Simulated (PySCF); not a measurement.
# SiCl2 (SMILES Cl[Si]Cl): CISD/STO-3G

Aim: the vertical singlet–triplet gap of SiCl2 at CISD/STO-3G, from 2 runs. Input form: a Python script.

Program for the calculation: PySCF 2.14.0.

8 further runs of the same task are left out: 1 that didn't finish, 7 set aside as unsound or not needed.

**Experimental background.**

Dichlorosilylene is a bent triatomic molecule with a singlet ground state, ¹A₁. The properties below are for the gas and are quoted from reference works.

Spectroscopy gives a ground-state Si–Cl bond length r₀ of 2.068 Å and a Cl–Si–Cl angle of 101.5° [4]. The r₀ length includes zero-point motion and should exceed the equilibrium length of a static calculation by a few thousandths of an ångström. The symmetric stretch ν₁ lies at 521.6 cm⁻¹ and the bend ν₂ at 200.6 cm⁻¹ [4].

The origin T₀₀ of the transition from the ground state to the excited ¹B₁ state is at 30013.5 cm⁻¹ [4], about 3.7 eV. In the excited state the bond shortens to 2.032 Å and the angle opens to 123.4° [4]. Because the angle changes by 21.9°, a vertical excitation energy calculated at the ground-state geometry lies above T₀₀; the closer counterpart is the energy difference between the two relaxed states, corrected for their zero-point energies. Laser-induced fluorescence detects the molecule in silicon chloride or chlorine plasmas with excitation at 320 nm [5]. That photon energy is about 0.15 eV above the origin, so the wavelength does not mark the origin itself.

For the standard enthalpy of formation of the gas, one compilation lists −171 ± 3 kJ/mol from mass spectrometry, −167 kJ/mol from tensimetric work and −163 ± 2 kJ/mol from flow, static and equilibrium measurements [1]. Other compiled values are −169 ± 3 kJ/mol at 298 K [3] and −165.64 kJ/mol [2]. These values span 8 kJ/mol, and the stated error ranges of the two extremes do not overlap. They can expose a gross error in a calculated enthalpy but are not a fine test.

Sources

[1] a printed reference work, on structures and heats of formation of silylenes
[2] a printed reference work, on thermochemical and exergy tables of inorganic chemicals
[3] a printed reference work, on enthalpies of formation of free radicals
[4] a printed reference work, on spectroscopy of triatomic heavy carbene analogs
[5] a printed reference work, on laser-induced fluorescence detection of plasma species

This is context; the session makes no direct comparison.

## (1) Starting point

SiCl2: 3 atoms, total charge 0, spin state singlet. SMILES: `Cl[Si]Cl`. Geometry: relaxed at GFN2-xTB.

Bond lengths: Si1–Cl2 2.052 Å, Si1–Cl3 2.052 Å. Angles: Cl2–Si1–Cl3 101.1°.

## (2) A single-point energy at CISD/STO-3G

Input file calc.py:

```python
from pyscf import gto, scf, ci

mol = gto.Mole()
mol.atom = '''
Si       0.005140      -0.006950      -0.869340
Cl       1.581630      -0.018940       0.444080
Cl      -1.586770       0.025890       0.425270
'''
mol.max_memory = 1860
mol.charge = 0
mol.spin = 0
mol.basis = 'sto-3g'
mol.verbose = 3
mol.build()

calc0 = scf.RHF(mol)
calc0.conv_tol = 1e-10
calc0.kernel()
if not calc0.converged:
    calc0 = calc0.newton().run(calc0.mo_coeff, calc0.mo_occ)

cisd = ci.CISD(calc0, frozen=15)
cisd.kernel()
e_tot = cisd.e_tot
print(f'total energy: {e_tot:.8f} hartree')
```

Launch:

```sh
$ OMP_NUM_THREADS=1 python calc.py
```

The log of the run:

```text
converged SCF energy = -1194.84226626375
E(RCISD) = -1194.891438491524  E_corr = -0.04917222777371277
total energy: -1194.89143849 hartree
```

Run time: 0.95 s. Hardware: 1 thread of Arm Neoverse N1, shared host; peak memory 0.1 GiB.

## (3) The triplet

Input file job.py:

```python
from pyscf import gto, ci

system = gto.M(
    atom='''
Si   0.005140  -0.006950  -0.869340
Cl   1.581630  -0.018940   0.444080
Cl  -1.586770   0.025890   0.425270
''',
    spin=2,
    max_memory=1860,
    basis='sto-3g',
    verbose=3,
)

myscf = system.UHF()
myscf.conv_tol = 1e-10
myscf.kernel()
if not myscf.converged:
    myscf = myscf.newton().run(myscf.mo_coeff, myscf.mo_occ)

cisd = ci.CISD(myscf, frozen=15)
cisd.kernel()
e_tot = cisd.e_tot
print('E(%s) = %.9f' % ('CISD', e_tot))
```

Launch:

```sh
$ OMP_NUM_THREADS=1 python job.py
```

The log of the run:

```text
WARN: HOMO 0.0474178914120788 >= LUMO -0.266052430397141

converged SCF energy = -1194.76455392655  <S^2> = 2.0019653  2S+1 = 3.0013099
E(UCISD) = -1194.796746416504  E_corr = -0.03219248995467744
E(CISD) = -1194.796746417
```

Run time: 1.4 s. Hardware: 1 thread of Arm Neoverse N1, shared host; peak memory 0.12 GiB.

## (4) Outcome

Level: CISD/STO-3G, 15 core orbitals frozen.

| quantity | value |
| --- | --- |
| singlet: total energy | -1194.89144 Eh |
| singlet: dipole moment (Hartree–Fock density) | 2.98 D |
| singlet: HOMO energy (Hartree–Fock orbitals) | -8.33 eV |
| singlet: LUMO energy (Hartree–Fock orbitals) | 3.82 eV |
| singlet: HOMO–LUMO gap (Hartree–Fock orbitals) | 12.15 eV |
| singlet: correlation energy (15 core orbitals frozen) | -49.2 mEh |
| triplet: total energy | -1194.79675 Eh |
| triplet: dipole moment (Hartree–Fock density) | 4.29 D |
| triplet: HOMO energy (Hartree–Fock orbitals) (highest over α and β) | -6.44 eV |
| triplet: LUMO energy (Hartree–Fock orbitals) (lowest over α and β) | 1.60 eV |
| triplet: correlation energy (15 core orbitals frozen) | -32.2 mEh |
| triplet: ⟨S²⟩ of the reference determinant | 2.002 |
| vertical energy of the triplet above the singlet | 2.577 eV |

At this shape the triplet lies 2.58 eV (59 kcal/mol) above the singlet. In a minimal basis such a difference can be off by several eV, whatever the method. Mulliken charges (singlet) of the mean-field density run from -0.40 on Cl2 to +0.80 on Si1. Mulliken charges (triplet) of the mean-field density run from -0.34 on Cl2 to +0.69 on Si1.
